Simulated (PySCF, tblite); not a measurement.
# C₃H₄: changes of charge

What do calculations give for the changes of charge of C₃H₄ (`C#CC`)?

Programs: tblite 0.8.0 and PySCF 2.14.0, with routines of our own; each step states its level. All values are computed. Atoms count from 0.

**The experiment to reproduce.**

From a printed reference work, data compilation, for the gas of C3H4: ionisation energy 10.36 eV (adiabatic).

The results are compared with them further down.

## 1. The system as given

7 atoms, charge 0, multiplicity 1; geometry from: start built from the parent or by distance geometry.

## 2. Relaxing the molecule with GFN2-xTB

Job settings and geometry (Å):

```
{"job": {"kind": "relax", "xc": "GFN2-xTB", "basis": "xTB"}, "charge": 0, "multiplicity": 1}
C      1.710800    -0.094000    -0.037700
C      0.481500    -0.030100     0.054000
C     -0.959700     0.015900     0.213300
H      2.750700    -0.101200    -0.147400
H     -1.379600     0.418700    -0.726200
H     -1.383500    -0.963500     0.480500
H     -1.213500     0.764100     1.008900
```

Started as:

```sh
$ OMP_NUM_THREADS=1 python redox_run.py task.json out
```

One launch serves the whole session: the jobs run in the order shown.

The program printed:

```text
step      E/eV     max force
  0    -227.99127    3.973
  1    -227.67459   11.421
  2    -228.08449    0.754
  3    -228.09632    0.396
  4    -228.10687    0.247
  5    -228.10784    0.119
  6    -228.10925    0.119
  7    -228.10958    0.099
  8    -228.10975    0.043
  9    -228.10986    0.049
 10    -228.11004    0.084
 11    -228.11019    0.075
 12    -228.11030    0.035
 13    -228.11036    0.029
 14    -228.11043    0.056
 15    -228.11051    0.061
 16    -228.11055    0.033
 17    -228.11057    0.014
 18    -228.11058    0.019
 19    -228.11059    0.030
 20    -228.11060    0.028
 21    -228.11061    0.012
 22    -228.11061    0.002
```

Along the way: (the energy doesn't fall at every step)

| step | energy from step 0 (eV) | largest force (eV/Å) |
| --- | --- | --- |
| 0 | 0.0000 | 3.9732 |
| 1 | 0.3167 | 11.4207 |
| 2 | -0.0932 | 0.7544 |
| 3 | -0.1051 | 0.3956 |
| 4 | -0.1156 | 0.2470 |
| 5 | -0.1166 | 0.1189 |
| 6 | -0.1180 | 0.1191 |
| 7 | -0.1183 | 0.0989 |
| 8 | -0.1185 | 0.0426 |
| 9 | -0.1186 | 0.0486 |
| 10 | -0.1188 | 0.0844 |
| 11 | -0.1189 | 0.0751 |
| 12 | -0.1190 | 0.0354 |
| 13 | -0.1191 | 0.0289 |
| 14 | -0.1192 | 0.0558 |
| 15 | -0.1192 | 0.0613 |
| 16 | -0.1193 | 0.0333 |
| 17 | -0.1193 | 0.0142 |
| 18 | -0.1193 | 0.0190 |
| 19 | -0.1193 | 0.0300 |
| 20 | -0.1193 | 0.0283 |
| 21 | -0.1193 | 0.0120 |
| 22 | -0.1193 | 0.0020 |

Distances of close pairs at the start and the end, largest changes first:

| bond | before (Å) | after (Å) | change (Å) |
| --- | --- | --- | --- |
| C0–C1 | 1.234 | 1.196 | -0.038 |
| C2–H6 | 1.121 | 1.090 | -0.031 |
| C2–H4 | 1.105 | 1.090 | -0.015 |
| C2–H5 | 1.100 | 1.090 | -0.010 |
| C1–C2 | 1.451 | 1.446 | -0.005 |
| C0–H3 | 1.046 | 1.049 | +0.003 |

The next job starts from the end point, and lists it.

## 3. Vibrational analysis with GFN2-xTB

Job settings and geometry (Å):

```
{"job": {"kind": "ir", "xc": "GFN2-xTB", "basis": "xTB"}, "charge": 0, "multiplicity": 1}
C      1.681344    -0.078284    -0.041858
C      0.492104    -0.021795     0.073265
C     -0.945125     0.046239     0.212364
H      2.723862    -0.127620    -0.142798
H     -1.393593     0.387501    -0.720417
H     -1.342478    -0.938655     0.456826
H     -1.209446     0.742422     1.008055
```

The program printed:

```text
mode    cm-1     km/mol
  1     296.6      0.08
  2     296.6      0.08
  3     645.2     23.55
  4     645.2     23.56
  5     997.2      8.00
  6    1033.5      6.17
  7    1033.5      6.15
  8    1388.0      3.38
  9    1455.7      5.39
 10    1455.8      5.42
 11    2305.0     25.25
 12    3004.5     25.49
 13    3004.6     25.44
 14    3011.6     21.56
 15    3402.1      2.89
ZPE 143.403  H(298)-E 156.585  G(298)-E 82.254 kJ/mol  S 249.31 J/(mol K)
```

The strongest bands and the atoms that carry them (share of the mass-weighted mode):

| cm⁻¹ | km/mol | atoms |
| --- | --- | --- |
| 645 | 23.6 | H3 84 %, C0 12 % |
| 645 | 23.6 | H3 84 %, C0 12 % |
| 997 | 8.0 | C2 45 %, C0 26 %, C1 10 % |
| 1034 | 6.2 | H4 34 %, H5 30 %, C2 19 % |
| 2305 | 25.2 | C1 59 %, C0 31 % |
| 3004 | 25.5 | H4 61 %, H5 19 %, H6 12 % |
| 3005 | 25.4 | H6 49 %, H5 42 % |
| 3012 | 21.6 | H5 33 %, H4 33 %, H6 32 % |

## 4. Relaxing the molecule at PBE0-D3(BJ)/def2-SVP

Settings changed since step 3:

```diff
@@ -1,2 +1,2 @@
-{"job": {"kind": "ir", "xc": "GFN2-xTB", "basis": "xTB"}, "charge": 0, "multiplicity": 1}
+{"job": {"xc": "PBE0", "basis": "def2-SVP", "d3": "d3bj", "grid": 1, "kind": "geom"}, "charge": 0, "multiplicity": 1}
 C      1.681344    -0.078284    -0.041858
```

The program printed:

```text
step   0  E = -116.42048525  max force = 0.023633
step   1  E = -116.42184416  max force = 0.003456
step   2  E = -116.42185318  max force = 0.000057
optimisation converged
```

It took 2.5 s on 1 thread of Arm Neoverse V1, shared host.

Relaxation path:

| step | energy from step 0 (eV) | largest force component (eV/Å) |
| --- | --- | --- |
| 0 | 0.0000 | 1.2153 |
| 1 | -0.0370 | 0.1777 |
| 2 | -0.0372 | 0.0029 |

Close pairs (by a distance rule), those that changed most:

| bond | before (Å) | after (Å) | change (Å) |
| --- | --- | --- | --- |
| C0–H3 | 1.049 | 1.074 | +0.026 |
| C0–C1 | 1.196 | 1.211 | +0.015 |
| C2–H6 | 1.090 | 1.101 | +0.011 |
| C2–H5 | 1.090 | 1.101 | +0.011 |
| C2–H4 | 1.090 | 1.101 | +0.011 |
| C1–C2 | 1.446 | 1.453 | +0.008 |

The final coordinates are the input of the step that follows.

| at the end point | value |
| --- | --- |
| point group (found at 0.08 Å tolerance) | C3v |
| rotational constants (GHz, main isotopes) | 158.3, 8.542, 8.542 |
| dipole moment (D) | 0.79 |

## 5. Harmonic vibrations (C₃H₄): PBE0-D3(BJ)/def2-SVP

Job settings and geometry (Å):

```
{"job": {"xc": "PBE0", "basis": "def2-SVP", "d3": "d3bj", "grid": 2, "kind": "hessian"}, "charge": 0, "multiplicity": 1}
C      1.702203    -0.080405    -0.043925
C      0.498476    -0.022530     0.072616
C     -0.946302     0.046852     0.212493
H      2.770066    -0.131408    -0.147240
H     -1.417693     0.392207    -0.720733
H     -1.367507    -0.940339     0.458361
H     -1.232760     0.745302     1.014068
```

The program printed:

```text
coarse grid: 5744 points
cycle   1  E = -116.3789571252  dE =  1.839e-01  |g| = 2.925e-01  |ddm| = 2.728e+00
cycle   2  E = -116.3867275751  dE = -7.770e-03  |g| = 2.384e-01  |ddm| = 6.034e-01
cycle   3  E = -116.4024296000  dE = -1.570e-02  |g| = 4.861e-02  |ddm| = 2.612e-01
cycle   4  E = -116.4027345649  dE = -3.050e-04  |g| = 3.566e-02  |ddm| = 6.589e-02
cycle   5  E = -116.4030604984  dE = -3.259e-04  |g| = 1.753e-03  |ddm| = 2.751e-02
cycle   6  E = -116.4030613362  dE = -8.378e-07  |g| = 1.418e-04  |ddm| = 3.243e-03
final grid: 55112 points
cycle   7  E = -116.4218582595  dE = -1.118e-05  |g| = 4.349e-03  |ddm| = 1.361e-02
cycle   8  E = -116.4218584398  dE = -1.803e-07  |g| = 4.362e-03  |ddm| = 7.999e-03
cycle   9  E = -116.4218632443  dE = -4.804e-06  |g| = 1.112e-03  |ddm| = 4.160e-03
cycle  10  E = -116.4218635644  dE = -3.201e-07  |g| = 1.001e-04  |ddm| = 9.250e-04
cycle  11  E = -116.4218635666  dE = -2.181e-09  |g| = 4.077e-05  |ddm| = 1.157e-04
cycle  12  E = -116.4218635670  dE = -4.361e-10  |g| = 2.040e-06  |ddm| = 3.994e-05
cycle  13  E = -116.4218635670  dE = -1.336e-12  |g| = 2.216e-07  |ddm| = 2.223e-06
converged SCF energy = -116.4218635670

mode    cm-1
  1     356.2
  2     356.2
  3     695.7
  4     695.7
  5     973.0
  6    1032.5
  7    1032.5
  8    1386.8
  9    1443.9
 10    1443.9
 11    2255.6
 12    3054.6
 13    3148.7
 14    3148.8
 15    3491.6
ZPE 146.637  H(298)-E 159.346  G(298)-E 85.852 kJ/mol  S 246.50 J/(mol K)
```

Run time: 19 s. Hardware: 1 thread of Arm Neoverse V1, shared host; peak memory 0.88 GiB.

Zero-point energy 146.64 kJ/mol (xTB gave 143.40).

## 6. Single point (C₃H₄): wB97X-D3(BJ)/ma-def2-TZVP

Geometry: PBE0-D3(BJ)/def2-SVP.

Settings changed since step 5:

```diff
@@ -1,2 +1,2 @@
-{"job": {"xc": "PBE0", "basis": "def2-SVP", "d3": "d3bj", "grid": 2, "kind": "hessian"}, "charge": 0, "multiplicity": 1}
+{"job": {"kind": "sp", "xc": "wB97X", "basis": "ma-def2-TZVP", "d3": "d3bj", "grid": 2}, "charge": 0, "multiplicity": 1}
 C      1.702203    -0.080405    -0.043925
```

The program printed:

```text
coarse grid: 5744 points
cycle   1  E = -116.7443037296  dE =  2.674e-01  |g| = 2.518e-01  |ddm| = 2.145e+00
cycle   2  E = -116.7575512202  dE = -1.325e-02  |g| = 1.428e-01  |ddm| = 5.595e-01
cycle   3  E = -116.7619282033  dE = -4.377e-03  |g| = 4.863e-02  |ddm| = 1.635e-01
cycle   4  E = -116.7623983988  dE = -4.702e-04  |g| = 2.338e-02  |ddm| = 4.449e-02
cycle   5  E = -116.7625282099  dE = -1.298e-04  |g| = 2.514e-03  |ddm| = 2.965e-02
cycle   6  E = -116.7625300611  dE = -1.851e-06  |g| = 7.307e-04  |ddm| = 7.260e-03
final grid: 55112 points
cycle   7  E = -116.7536473841  dE = -2.033e-05  |g| = 1.442e-03  |ddm| = 1.153e-01
cycle   8  E = -116.7536477526  dE = -3.685e-07  |g| = 7.184e-04  |ddm| = 5.631e-03
cycle   9  E = -116.7536478522  dE = -9.958e-08  |g| = 2.771e-04  |ddm| = 1.438e-03
cycle  10  E = -116.7536478668  dE = -1.462e-08  |g| = 1.430e-04  |ddm| = 3.081e-04
cycle  11  E = -116.7536478715  dE = -4.737e-09  |g| = 1.248e-05  |ddm| = 1.185e-04
converged SCF energy = -116.7536478715
```

Wall time 2 s (1 thread of Arm Neoverse V1, shared host); peak memory 0.5 GiB.

## 7. Single point (C₃H₄+ (doublet)): wB97X-D3(BJ)/ma-def2-TZVP

Geometry: PBE0-D3(BJ)/def2-SVP, that of another charge or spin state.

Settings changed since step 6:

```diff
@@ -1,2 +1,2 @@
-{"job": {"kind": "sp", "xc": "wB97X", "basis": "ma-def2-TZVP", "d3": "d3bj", "grid": 2}, "charge": 0, "multiplicity": 1}
+{"job": {"kind": "sp", "xc": "wB97X", "basis": "ma-def2-TZVP", "d3": "d3bj", "grid": 2}, "charge": 1, "multiplicity": 2}
 C      1.702203    -0.080405    -0.043925
```

The program printed:

```text
final grid: 55112 points
cycle   1  E = -116.3617871851  dE = -3.780e-02  |g| = 1.542e-01  |ddm| = 5.467e-01
cycle   2  E = -116.3700454593  dE = -8.258e-03  |g| = 8.922e-02  |ddm| = 2.948e-01
cycle   3  E = -116.3739644733  dE = -3.919e-03  |g| = 1.025e-02  |ddm| = 9.443e-02
cycle   4  E = -116.3740505824  dE = -8.611e-05  |g| = 4.562e-03  |ddm| = 1.125e-02
cycle   5  E = -116.3740832344  dE = -3.265e-05  |g| = 1.946e-03  |ddm| = 7.980e-03
cycle   6  E = -116.3740899343  dE = -6.700e-06  |g| = 1.023e-03  |ddm| = 2.920e-03
cycle   7  E = -116.3740928808  dE = -2.946e-06  |g| = 2.513e-04  |ddm| = 3.800e-03
cycle   8  E = -116.3740930559  dE = -1.752e-07  |g| = 8.633e-05  |ddm| = 7.674e-04
cycle   9  E = -116.3740930787  dE = -2.278e-08  |g| = 4.149e-05  |ddm| = 2.155e-04
cycle  10  E = -116.3740930852  dE = -6.469e-09  |g| = 2.121e-05  |ddm| = 1.146e-04
converged SCF energy = -116.3740930852
```

Wall time 4.2 s (1 thread of Arm Neoverse V1, shared host); peak memory 0.51 GiB.

## 8. Relaxing the molecule with GFN2-xTB

This step treats C3H4+ (doublet), labelled `[CH]=[C+]C` (the label fixes atoms and charge, not where charge and spin sit).

Job settings and geometry (Å):

```
{"job": {"kind": "relax", "xc": "GFN2-xTB", "basis": "xTB"}, "charge": 1, "multiplicity": 2}
C      1.718400    -0.086500    -0.049200
C      0.487700    -0.013900     0.049600
C     -0.928900     0.039200     0.215700
H      2.767600    -0.116800    -0.167800
H     -1.420900     0.388400    -0.709400
H     -1.378500    -0.942100     0.449600
H     -1.232300     0.751100     1.003100
```

The program printed:

```text
step      E/eV     max force
  0    -213.30589    1.055
  1    -213.32773    0.352
  2    -213.33271    0.307
  3    -213.34109    0.187
  4    -213.34152    0.378
  5    -213.34299    0.095
  6    -213.34366    0.070
  7    -213.34373    0.037
  8    -213.34376    0.020
  9    -213.34379    0.028
 10    -213.34382    0.031
 11    -213.34384    0.018
 12    -213.34385    0.010
```

Along the way:

| step | energy from step 0 (eV) | largest force (eV/Å) |
| --- | --- | --- |
| 0 | 0.0000 | 1.0545 |
| 1 | -0.0218 | 0.3525 |
| 2 | -0.0268 | 0.3068 |
| 3 | -0.0352 | 0.1869 |
| 4 | -0.0356 | 0.3782 |
| 5 | -0.0371 | 0.0948 |
| 6 | -0.0378 | 0.0701 |
| 7 | -0.0378 | 0.0369 |
| 8 | -0.0379 | 0.0200 |
| 9 | -0.0379 | 0.0281 |
| 10 | -0.0379 | 0.0311 |
| 11 | -0.0379 | 0.0180 |
| 12 | -0.0380 | 0.0099 |

Close pairs (by a distance rule), those that changed most:

| bond | before (Å) | after (Å) | change (Å) |
| --- | --- | --- | --- |
| C1–C2 | 1.427 | 1.392 | -0.035 |
| C0–H3 | 1.056 | 1.062 | +0.006 |
| C0–C1 | 1.237 | 1.231 | -0.006 |
| C2–H5 | 1.104 | 1.103 | -0.001 |
| C2–H4 | 1.104 | 1.104 | -0.001 |
| C2–H6 | 1.104 | 1.104 | -0.000 |

The final coordinates are the input of the step that follows.

## 9. Infrared spectrum with GFN2-xTB

Job settings and geometry (Å):

```
{"job": {"kind": "ir", "xc": "GFN2-xTB", "basis": "xTB"}, "charge": 1, "multiplicity": 2}
C      1.685864    -0.076069    -0.055339
C      0.462295    -0.020557     0.066077
C     -0.920953     0.043610     0.207568
H      2.741807    -0.121184    -0.162675
H     -1.401010     0.390553    -0.723906
H     -1.346971    -0.944379     0.452208
H     -1.207882     0.747513     1.007551
```

The program printed:

```text
mode    cm-1     km/mol
  1     331.4     17.95
  2     332.3     17.88
  3     565.6    576.35
  4     581.6    543.48
  5     638.2      1.55
  6     639.4      6.96
  7     898.3      3.10
  8     909.5      3.73
  9    1054.3      0.18
 10    1297.2    234.34
 11    2099.6     23.46
 12    2826.0    158.43
 13    2832.0    157.41
 14    2874.2    139.71
 15    3241.9    248.33
ZPE 126.335  H(298)-E 140.299  G(298)-E 63.368 kJ/mol  S 258.03 J/(mol K)
```

The strongest bands and the atoms that carry them (share of the mass-weighted mode):

| cm⁻¹ | km/mol | atoms |
| --- | --- | --- |
| 566 | 576.4 | H4 47 %, H6 18 %, C2 17 % |
| 582 | 543.5 | H5 39 %, H6 29 %, C2 16 % |
| 1297 | 234.3 | C2 32 %, H5 22 %, H6 22 %, H4 21 % |
| 2100 | 23.5 | C1 62 %, C0 28 % |
| 2826 | 158.4 | H4 62 %, H6 21 % |
| 2832 | 157.4 | H5 50 %, H6 40 % |
| 2874 | 139.7 | H5 35 %, H6 32 %, H4 30 % |
| 3242 | 248.3 | H3 87 %, C0 12 % |

(Continued in part 2 of 2.)
